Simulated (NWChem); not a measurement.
# UCCSD(T)/cc-pVTZ run of PH (SMILES [PH])

What is the energy change on altering one bond length of PH at UCCSD(T)/cc-pVTZ? 

The results are computed with NWChem 7.3.0.

19 further runs of the same task are left out: 19 set aside as unsound or not needed. Runs told in other sessions of the task aren't counted.

**What is known from experiment.**

The values here are for the free PH radical in the gas phase and its deuterated form PD, all taken from reference works. For the X ³Σ⁻ ground state, an equilibrium P–H bond length of 1.422 Å is tabulated [2]. Rotational analysis of the emission bands of ³¹P²H gives r₀ = 1.429 Å in the same state and 1.461 Å in the excited A ³Π state [3], so the bond lengthens by 0.032 Å on excitation. The r₀ values are effective lengths for the lowest vibrational level and include zero-point motion, which makes them longer than the equilibrium length by roughly 0.01 Å.

The rotational constants B₀, from the electronic emission spectrum, are 8.412 cm⁻¹ (X ³Σ⁻) and 8.025 cm⁻¹ (A ³Π) for ³¹P¹H, and 4.363 and 4.175 cm⁻¹ for the same two states of ³¹P²H [3]. Deuteration nearly halves B₀ because it almost doubles the reduced mass, while the drop from X to A in both isotopologues reflects the longer bond of the excited state. These constants also refer to the lowest vibrational level, and so lie slightly below the equilibrium constants.

The harmonic frequency ωₑ of the ground state is tabulated as 2380 cm⁻¹ [2], but this is an old value, and later measurements give about 2365 cm⁻¹. The electron affinity of the neutral radical is 1.03 eV [1].

Sources

[1] a printed reference work, on molecular dipole moments, polarizabilities and electron affinities
[2] a printed reference work, on ab initio calculations of small molecule properties
[3] a printed reference work, on spectroscopic constants of diatomic molecules

The runs below aren't set against these values.

**1. The molecule**

The species is PH (2 atoms), meant as a triplet with charge 0. As SMILES, `[PH]`. The shape is that of a PBE0-D4/def2-TZVP optimisation.

Bond lengths: P1–H2 1.428 Å.

**2. A single-point energy at UCCSD(T)/cc-pVTZ**

mol.xyz reads:

```xyz
2

P      0.000000     0.000000    -0.014610
H      0.000000     0.000000     1.413680
```

run.py reads:

```python
from ase.io import read
from ase.calculators.nwchem import NWChem

system = read('mol.xyz')

calc = NWChem(
    label='mol',
    theory='tce',
    memory='2200 mb',
    basis='cc-pVTZ',
    basispar='spherical bse',
    scf={'nopen': '2', 'uhf': None, 'thresh': '1e-08', 'maxiter': '80'},
    tce={'scf': None, 'ccsd(t)': None, 'freeze': 'core 5', 'maxiter': '60'},
    task='energy',
)
system.calc = calc

print("Total energy (eV):", round(system.get_potential_energy(), 6))
```

On the command line:

```console
export ASE_NWCHEM_COMMAND="nwchem PREFIX.nwi > PREFIX.nwo"
python run.py
```

Standard output:

```text
Total energy (eV): -9290.849852
```

The calculator wrote mol.nwi:

```
title "mol"

permanent_dir mol

scratch_dir mol

start mol

geometry units angstrom nocenter noautosym noautoz
  P  0.0000000000000000e+00 0.0000000000000000e+00 -1.4610000000000000e-02
  H  0.0000000000000000e+00 0.0000000000000000e+00 1.4136800000000000e+00
end

memory 2200 mb

basis spherical bse noprint
   * library cc-pVTZ
end

scf
  nopen 2
  uhf
  thresh 1e-08
  maxiter 80
end
tce
  scf
  ccsd(t)
  freeze core 5
  maxiter 60
end

task tce energy
```

mol.nwo:

```text
Northwest Computational Chemistry Package (NWChem) 7.3.0
             --------------------------------------------------------

           Job information
           ---------------

    nwchem branch   = 7.3.0
    use scalapack   = T
    input           = mol.nwi
    prefix          = mol.
    data base       = mol/mol.db
    status          = startup
    nproc           =        1

           Memory information
           ------------------

    heap     =     72089596 doubles =      550.0 Mbytes
    stack    =     72089601 doubles =      550.0 Mbytes
    global   =    144179200 doubles =     1100.0 Mbytes (distinct from heap & stack)
    total    =    288358397 doubles =     2200.0 Mbytes
    verify   = yes
    hardfail = no

           Directory information
           ---------------------

  0 permanent = mol
  0 scratch   = mol

[... 27 lines left out ...]
            Nuclear Dipole moment (a.u.)
[... 57 lines left out ...]
 1-e energy   =    -482.785668
[... 7 lines left out ...]
         Quadratically convergent UHF
[... 13 lines left out ...]
       Final UHF  results
[... 3 lines left out ...]
      One electron energy =   -483.180602500164
[... 1 line left out ...]
 Nuclear repulsion energy =      5.557455933316
[... 31 lines left out ...]
          Final beta eigenvalues
[... 153 lines left out ...]
                     UHF Final Beta Molecular Orbital Analysis
[... 341 lines left out ...]
 CCSD total energy / hartree       =      -341.427960723463059
[... 1 line left out ...]
 Singles contributions

 Doubles contributions
 CCSD(T)
 Using plain CCSD(T) code
             total no. of tasks           20
 total no. of tasks / no. procs           20
                         wl_min        64000           6.3
                         wl_max       512000           8.9
        thresh for no. of tasks           20

 CCSD[T]  correction energy / hartree =        -0.004580882597917
 CCSD[T] correlation energy / hartree =        -0.134841908073918
 CCSD[T] total energy / hartree       =      -341.432541606060965
 CCSD(T)  correction energy / hartree =        -0.004476549455662
 CCSD(T) correlation energy / hartree =        -0.134737574931664
 CCSD(T) total energy / hartree       =      -341.432437272918719

 Task  times  cpu:       28.3s     wall:       28.3s
 Total times  cpu:       28.3s     wall:       28.3s
```

Run time: 30 s. Hardware: 1 thread of Intel Xeon Platinum 8175M at 2.50GHz (Skylake/Cascade Lake), shared host; peak memory 0.23 GiB.

**3. The distorted shape**

sp.xyz reads:

```xyz
2
HP ccsd(t)
P      0.000000     0.000000    -0.228820
H      0.000000     0.000000     1.413680
```

sp.nw reads:

```
start sp
title "HP ccsd(t)"
memory 2200 mb
charge 0

geometry units angstrom noautosym nocenter noautoz
   load format xyz sp.xyz
end

basis spherical bse
   * library cc-pVTZ
end

scf
   triplet
   uhf
   thresh 1e-08
   maxiter 80
   print low
end

tce
   scf
   ccsd(t)
   freeze core 5
   maxiter 60
end

task tce energy
```

On the command line:

```console
nwchem sp.nw > sp.out
```

Standard output:

```text
[...]
  functions       =    48
[...]
  wavefunction    = UHF
[...]
         Total SCF energy =   -341.282662171841
      One electron energy =   -481.645509405838
      Two electron energy =    135.530178293360
 Nuclear repulsion energy =      4.832668940637
                       Sz =      1.0000
                 Sz(Sz+1) =      2.0000
                      S^2 =      2.0266
[...]
         Wavefunction type : Unrestricted Hartree-Fock
          No. of electrons :    16
[...]
         Spin multiplicity : triplet
[...]
 CCSD total energy / hartree       =      -341.415639676685828
[...]
 CCSD[T] total energy / hartree       =      -341.420703340262662
[...]
 CCSD(T) total energy / hartree       =      -341.420574089610113
[...]
```

Wall time 34 s (1 thread of Intel Xeon Platinum 8175M at 2.50GHz (Skylake/Cascade Lake), shared host); peak memory 0.22 GiB.

**4. Summary of results**

At UCCSD(T)/cc-pVTZ, 5 core orbitals frozen:

| quantity | value |
| --- | --- |
| first shape: total energy | -341.43244 Eh |
| first shape: HOMO energy (Hartree–Fock orbitals) (highest over α and β) | -10.49 eV |
| first shape: LUMO energy (Hartree–Fock orbitals) (lowest over α and β) | 1.33 eV |
| first shape: correlation energy (5 core orbitals frozen) | -134.7 mEh |
| first shape: (T) correction | -4.48 mEh |
| first shape: ⟨S²⟩ of the reference determinant | 2.027 |
| distorted shape: total energy | -341.42057 Eh |
| distorted shape: correlation energy (5 core orbitals frozen) | -137.9 mEh |
| distorted shape: (T) correction | -4.93 mEh |
| distorted shape: ⟨S²⟩ of the reference determinant | 2.027 |
| energy change with the P1–H2 bond stretched from 1.428 to 1.643 Å | 0.323 eV |

In words: With the P1–H2 bond stretched from 1.428 to 1.643 Å the energy rises by 0.32 eV (31.1 kJ/mol). The first shape isn't relaxed at this level, so the change isn't measured from a minimum. The triples (first shape) make up 3.3 % of the correlation energy. The triples (distorted shape) make up 3.6 % of the correlation energy.
